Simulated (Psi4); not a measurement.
# InCl (SMILES [Cl][In]): a chain of runs

Wanted: a structure relaxation (r2SCAN/def2-SVP), then the harmonic vibrations of InCl. 

The results are computed with Psi4 1.11.

**What is known from experiment.**

These values, all taken from reference works, describe free InCl in the gas phase, not solid indium(I) chloride. In the ¹Σ ground state the bond length is 2.4012 Å [4]. Microwave spectroscopy gives Bₑ = 0.1090580 cm⁻¹ for ¹¹⁵In³⁵Cl in the X ¹Σ⁺ state [3], which corresponds to the same bond length. The harmonic wavenumber ωₑ of that state, from electronic band spectra, is 317.4 cm⁻¹ [3], to be compared with a computed harmonic value. In the excited A ³Π₀⁺ state the bond is shorter and stiffer: band spectra give rₑ = 2.333 Å, Bₑ = 0.1155 cm⁻¹ and ωₑ = 340.3 cm⁻¹ [3].

The dissociation energy D₀ of ¹¹⁵In³⁵Cl is given as 428 kJ/mol [1] and, from thermochemical data with spectroscopic evidence, as 4.44 eV [3], which is the same energy in other units. Another compilation gives 435 kJ/mol for the bond strength [2]. The difference of 7 kJ/mol is smaller than the effect of spin-orbit coupling, which lowers the separated atoms, chiefly indium, more than the molecule. A calculation that omits it overestimates the dissociation energy by roughly 20 kJ/mol (0.2 eV), before any other error.

The first ionisation energy is listed as 9.51 eV, a value that its source marks as less certain [6], while photoelectron spectroscopy gives a vertical value of 9.75 eV [3]. The latter is the one to set beside an energy difference computed at the geometry of the neutral molecule. In the ultraviolet, molecular absorption spectrometry uses a wavelength of 267.2 nm [5].

Microwave spectroscopy gives nuclear quadrupole coupling constants e²Qq of −657 MHz at indium and −13.7 MHz at chlorine [7]. A second compilation lists 657.48 MHz for ¹¹⁵In [8], which matches the microwave result in magnitude but not in sign, and is best read as a magnitude. The chlorine coupling is far weaker than in a free chlorine atom, as expected for a strongly ionic bond.

Sources

[1] a printed reference work, on Group 13 diatomic hydrides and halides
[2] a printed reference work, on melting points, boiling points and bond dissociation energies
[3] a printed reference work, on spectroscopic constants of diatomic indium halides
[4] a printed reference work, on bond properties of heteronuclear diatomic molecules
[5] a printed reference work, on molecular absorption spectrometry of diatomic metal halides
[6] a printed reference work, on gas-phase ionization energies and ion thermochemistry of chlorine compounds
[7] a printed reference work, on nuclear quadrupole coupling in group III compounds
[8] a printed reference work, on nuclear quadrupole resonance data for metal compounds

This is context; the session makes no direct comparison.

### 1 The system as given

InCl: 2 atoms, total charge 0, spin state singlet. As SMILES, `[Cl][In]`. The shape comes from GFN2-xTB, which is rough for such elements, and wasn't checked as a minimum. The run starts from this shape.

Bond lengths: Cl1–In2 2.386 Å.

### 2 A structure relaxation at r2SCAN/def2-SVP (density fitting, core potential) (run 1)

calc.in

```
memory 1.6 GB

molecule molecule1 {
  Cl
  In 1 2.38566
}

set {
  geom_maxiter 60
}

e = optimize('r2scan/def2-SVP')
```

On the command line:

```console
psi4 calc.in calc.out -n 1
```

calc.out:

```text
[...]
    !!!  WARNING: ECP capability is in beta. Please check occupations closely.  !!!
[...]
  Running in c2v symmetry.
[...]
  Nuclear repulsion =   79.188259940305812
[...]
  Multiplicity = 1
[...]
  Nalpha       = 19
  Nbeta        = 19
[...]
    Number of basis functions: 44
[...]
   @DF-RKS iter   1:  -650.22853976308375   -9.34818e-01   1.48972e-02 DIIS/ADIIS
[...]
    !!!  WARNING: ECP capability is in beta. Please check occupations closely.  !!!
[...]
    !!!  WARNING: ECP capability is in beta. Please check occupations closely.  !!!
[...]
   @DF-RKS iter   8:  -650.30695250478709   -4.54747e-12   4.28163e-09 DIIS
[...]
    Orbital Energies [Eh]
    ---------------------
    Doubly Occupied:
       1A1  -101.115063     2A1    -9.313485     3A1    -7.059448
       1B2    -7.056587     1B1    -7.056587     4A1    -4.623639
       2B1    -3.027660     2B2    -3.027660     5A1    -3.020771
       6A1    -0.740546     7A1    -0.721021     1A2    -0.721020
       3B2    -0.715522     3B1    -0.715522     8A1    -0.689067
       9A1    -0.354602     4B2    -0.259092     4B1    -0.259092
      10A1    -0.237547
[...]
  @DF-RKS Final Energy:  -650.30695250478709
   => Energetics <=
    Nuclear Repulsion Energy =             77.7510743682730663
    One-Electron Energy =               -1126.2734475670188203
    Two-Electron Energy =                 443.2532743012451419
    DFT Exchange-Correlation Energy =     -45.0378536072864506
    Empirical Dispersion Energy =           0.0000000000000000
    VV10 Nonlocal Energy =                  0.0000000000000000
    Total Energy =                       -650.3069525047870911
[...]
 Multipole Moments:
 ------------------------------------------------------------------------------------
     Multipole            Electronic (a.u.)      Nuclear  (a.u.)        Total (a.u.)
 ------------------------------------------------------------------------------------
 L = 1.  Multiply by 2.5417464519 to convert [e a0] to [Debye]
 Dipole X            :          0.0000000            0.0000000            0.0000000
 Dipole Y            :          0.0000000            0.0000000            0.0000000
 Dipole Z            :         38.5643958          -37.3465112            1.2178846
 Magnitude           :                                                    1.2178846
[...]
  -Total Gradient:
     Atom            X                  Y                   Z
    ------   -----------------  -----------------  -----------------
       1        0.000000000000     0.000000000000     0.000428946840
       2        0.000000000000    -0.000000000000     0.000216990879
[...]
    Final optimized geometry and variables:
    Molecular point group: c2v
    Full point group: C_inf_v
    Geometry (in Angstrom), charge = 0, multiplicity = 1:
    CL
    IN            1    2.429758
    Psi4 run time: 0:00:08.28
```

Standard output:

```text
Optimizer: Optimization complete!
```

Wall time 10 s (1 thread of Intel Xeon Platinum 8259CL at 2.50GHz (Skylake/Cascade Lake), shared host); peak memory 0.35 GiB.

After the run. Bond lengths: Cl1–In2 2.430 Å.

### 3 The harmonic vibrations at r2SCAN/def2-SVP (density fitting, core potential) (run 2)

calc.dat

```
memory 1600 MB

molecule m {
  0 1
  Cl
  In 1 2.429758
  units angstrom
}

set basis def2-SVP
set t 400.0
set rotational_symmetry_number 1

e_tot, wfn = frequency("r2scan", return_wfn=True)
```

On the command line:

```console
psi4 -n 1 calc.dat calc.out
```

calc.out, cut to the lines that bear on the results:

```text
[...]
    !!!  WARNING: ECP capability is in beta. Please check occupations closely.  !!!
[...]
  Running in c2v symmetry.
[...]
  Nuclear repulsion =   77.751061714454693
[...]
  Multiplicity = 1
[...]
  Nalpha       = 19
  Nbeta        = 19
[...]
    Number of basis functions: 44
[...]
   @DF-RKS iter   1:  -650.22834726499661   -9.47377e-01   1.48864e-02 ADIIS/DIIS
[...]
  Running in cs symmetry.
[...]
   @DF-RKS iter  10:  -650.30695250421900   -2.50111e-11   3.66179e-09 DIIS
[...]
  @DF-RKS Final Energy:  -650.30695250421900
   => Energetics <=
    Nuclear Repulsion Energy =             77.7510599949668944
    One-Electron Energy =               -1126.2734171440727096
    Two-Electron Energy =                 443.2532580201577730
    DFT Exchange-Correlation Energy =     -45.0378533752710197
    Empirical Dispersion Energy =           0.0000000000000000
    VV10 Nonlocal Energy =                  0.0000000000000000
    Total Energy =                       -650.3069525042189980
[...]
 Multipole Moments:
 ------------------------------------------------------------------------------------
     Multipole            Electronic (a.u.)      Nuclear  (a.u.)        Total (a.u.)
 ------------------------------------------------------------------------------------
 L = 1.  Multiply by 2.5417464519 to convert [e a0] to [Debye]
 Dipole X            :          0.0000000            0.0000000            0.0000000
 Dipole Y            :          0.0081107           -0.0078544            0.0002564
 Dipole Z            :         38.5644029          -37.3465173            1.2178856
 Magnitude           :                                                    1.2178856
[...]
  -Total Gradient:
     Atom            X                  Y                   Z
    ------   -----------------  -----------------  -----------------
       1        0.000000000000     0.000000088604     0.000428846936
       2        0.000000000000     0.000000047344     0.000217090304
[...]
  ==> Harmonic Vibrational Analysis <==
[...]
  Freq [cm^-1]                 327.8627
[...]
  IR activ [km/mol]            64.0179
[...]
  Total E_0, Enthalpy at 0 [K]                                                         -650.30620558 [Eh]
[...]
  Total H, Enthalpy at  400.00 [K]                                                     -650.30110873 [Eh]
[...]
  Total G, Gibbs energy at  400.00 [K]                                                 -650.34048709 [Eh]
[...]
```

The script printed:

```text
Warning: used thermodynamics relations inappropriate for low-frequency modes: ['327.8627']
```

Wall time 22 s (1 thread of Intel Xeon Platinum 8259CL at 2.50GHz (Skylake/Cascade Lake), shared host); peak memory 0.34 GiB.

### 4 Results

```
                                                                      quantity             value
                               run 1, r2SCAN/def2-SVP: total energy at the end     -650.30695 Eh
                                         run 1, r2SCAN/def2-SVP: dipole moment            3.10 D
                                           run 1, r2SCAN/def2-SVP: HOMO energy          -6.46 eV
                                           run 1, r2SCAN/def2-SVP: LUMO energy          -2.19 eV
                                         run 1, r2SCAN/def2-SVP: HOMO–LUMO gap           4.27 eV
                                           run 1, r2SCAN/def2-SVP: bond length           2.430 Å
                                   run 2, r2SCAN/def2-SVP: harmonic wavenumber          328 cm⁻¹
                                     run 2, r2SCAN/def2-SVP: zero-point energy        2.0 kJ/mol
run 2, r2SCAN/def2-SVP: ideal-gas entropy at 400 K (symmetry number 1 as used)  61.8 cal/(mol K)
```

The optimisation (run 1, r2SCAN/def2-SVP) took 2 steps and changed the energy by -0.011 eV. The one mode (run 2, r2SCAN/def2-SVP) is real, so the shape is a minimum at this level.
